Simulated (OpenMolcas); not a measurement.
**SiH3Br (SMILES [SiH3]Br): OLYP/cc-pVQZ (RICD fitting)**

Aim: the vertical singlet–triplet gap of SiH3Br at OLYP/cc-pVQZ (RICD fitting), from 2 runs. 

Program for the calculation: OpenMolcas 26.06.

**What is known from experiment.**

All values here refer to gaseous SiH₃Br and are taken from reference compilations.

Microwave spectroscopy gives the Si–Br bond length. One compilation lists 2.210 Å [4]; another lists 2.209 Å [3], an old value that is labelled as an equilibrium length but is probably an effective one. An effective length includes zero-point motion and would normally exceed the minimum-energy distance by a few thousandths of an ångström, more than the difference between the two entries.

Four of the molecule's six fundamentals, all from vibrational spectroscopy, are given here. The two Si–H stretches nearly coincide, with the symmetric ν₁ (a₁) at 2200 cm⁻¹ and the degenerate ν₄ (e) at 2196 cm⁻¹ [2]. The symmetric SiH₃ deformation ν₂ (a₁) lies at 930 cm⁻¹, and the Si–Br stretch ν₃ (a₁) at 430 cm⁻¹ [2]. These are observed transitions, not harmonic frequencies. Anharmonicity matters most for the Si–H stretches, whose harmonic wavenumbers lie higher by roughly 80 cm⁻¹, far more than the separation of ν₁ and ν₄.

Gas-phase measurement of the electric dipole moment gives a total of 1.33 ± 0.03 D [1].

Photoelectron spectroscopy of the gas gives a Si 2p binding energy of 108.0 eV [5], quoted as one energy for the 2p level as a whole.

Sources

[1] a printed reference work, on gas-phase electric dipole moments of inorganic molecules
[2] a printed reference work, on vibrational frequencies of small polyatomic molecules
[3] a printed reference work, on microwave rotational spectra and molecular bond lengths
[4] a printed reference work, on gas-phase molecular structures of inorganic molecules
[5] a printed reference work, on core-level binding energies from photoelectron spectroscopy

The runs below aren't set against these values.

## (1) The system as given

SiH3Br: 5 atoms, total charge 0, spin state singlet. As SMILES, `[SiH3]Br`. The coordinates come from a PBE0-D4/def2-TZVP relaxation.

Bond lengths: Si1–Br2 2.219 Å, Si1–H3 1.481 Å, Si1–H4 1.481 Å, Si1–H5 1.481 Å. Angles: Br2–Si1–H3 108.4°, Br2–Si1–H4 108.4°, Br2–Si1–H5 108.4°, H3–Si1–H4 110.5°, H3–Si1–H5 110.5°, H4–Si1–H5 110.5°.

## (2) The energy at OLYP/cc-pVQZ (RICD fitting)

The input, job.input:

```
* BrH3Si Kohn-Sham DFT
>>> EXPORT MOLCAS_PRINT=2

&GATEWAY
  BasLib = $CurrDir
  Coord
  5
  bohr
  Si    -0.27858343     0.10601364    -0.08167396
  Br     3.50170030    -1.33250258     1.02659372
  H     -2.01170795    -0.19874250     2.09353309
  H     -1.18211818    -1.38205120    -2.27196103
  H     -0.02930965     2.80730154    -0.76649181
  Basis = cc-pVQZ
  Group = NoSym
  RICD

&SEWARD

&SCF
  KSDFT = OLYP
  PrOrbitals = 1 1
```

The basis set cc-pVQZ is read from a file made from the Basis Set Exchange's data (not shown).

On the command line:

```console
$ export MOLCAS_MEM=1860
$ pymolcas job.input > job.log
```

Standard output:

```text
--- Start Module: gateway ---
[...]
--- Stop Module: gateway /rc=_RC_ALL_IS_WELL_ ---
[...]
--- Start Module: seward ---
[...]
      Basis functions          217
--- Stop Module: seward /rc=_RC_ALL_IS_WELL_ ---
[...]
--- Start Module: scf ---
[...]
       Convergence after  12 Iterations
[...]
::    Total KS-DFT energy                           -2866.2699718940
[...]
      Total spin, S                                     0.0000000000
[...]
      Total electronic charge=   52.000000
      Total            charge=   -0.000000
[...]
      Dipole Moment (debye):
      Origin of the operator (angstrom)=    1.2773   -0.4860    0.3745
                   X= -1.0958E+00               Y=  4.1707E-01               Z= -3.2169E-01           Total=  1.2158E+00
      Quadrupole Moment (debye*angstrom):
[...]
--- Stop Module: scf /rc=_RC_ALL_IS_WELL_ ---
[...]
```

Wall time 32 s (1 thread of Arm Neoverse V1, shared host); peak memory 0.55 GiB.

## (3) The triplet, same level

The input, job.inp:

```
&gateway
  baslib = $CurrDir
  coord
  5
  bohr
  Si    -0.27858343     0.10601364    -0.08167396
  Br     3.50170030    -1.33250258     1.02659372
  H     -2.01170795    -0.19874250     2.09353309
  H     -1.18211818    -1.38205120    -2.27196103
  H     -0.02930965     2.80730154    -0.76649181
  basis = cc-pVQZ
  group = NoSym
  ricd

&seward

&scf
  uhf
  spin = 3
  ksdft = OLYP
  prorbitals = 1 1
```

The basis set cc-pVQZ is read from a file made from the Basis Set Exchange's data (not shown).

On the command line:

```console
$ export MOLCAS_MEM=1860
$ pymolcas job.inp > job.log
```

Standard output:

```text
--- Start Module: gateway ---
[...]
--- Stop Module: gateway /rc=_RC_ALL_IS_WELL_ ---
[...]
--- Start Module: seward ---
[...]
      Basis functions          217
--- Stop Module: seward /rc=_RC_ALL_IS_WELL_ ---
[...]
--- Start Module: scf ---
[...]
       Convergence after  39 Iterations
[...]
::    Total KS-DFT energy                           -2866.0489841068
[...]
      Total spin, S                                     1.0012532692
[...]
      Total electronic charge=   52.000000
      Total            charge=   -0.000000
[...]
      Dipole Moment (debye):
      Origin of the operator (angstrom)=    1.2773   -0.4860    0.3745
                   X=  9.3149E-01               Y= -4.6432E-01               Z=  5.8457E-01           Total=  1.1937E+00
      Quadrupole Moment (debye*angstrom):
[...]
--- Stop Module: scf /rc=_RC_ALL_IS_WELL_ ---
[...]
```

It took 1.7 min on 1 thread of Arm Neoverse V1, shared host; peak memory 0.57 GiB.

## (4) What came out

At OLYP/cc-pVQZ (RICD fitting):

```
                                        quantity           value
                           singlet: total energy  -2866.26997 Eh
                          singlet: dipole moment          1.22 D
                            singlet: HOMO energy        -7.10 eV
                            singlet: LUMO energy        -1.19 eV
                          singlet: HOMO–LUMO gap         5.91 eV
                           triplet: total energy  -2866.04898 Eh
                          triplet: dipole moment          1.19 D
     triplet: HOMO energy (highest over α and β)        -1.74 eV
                                   triplet: ⟨S²⟩           2.004
vertical energy of the triplet above the singlet        6.013 eV
```

At this shape the triplet lies 6.01 eV (580 kJ/mol) above the singlet.
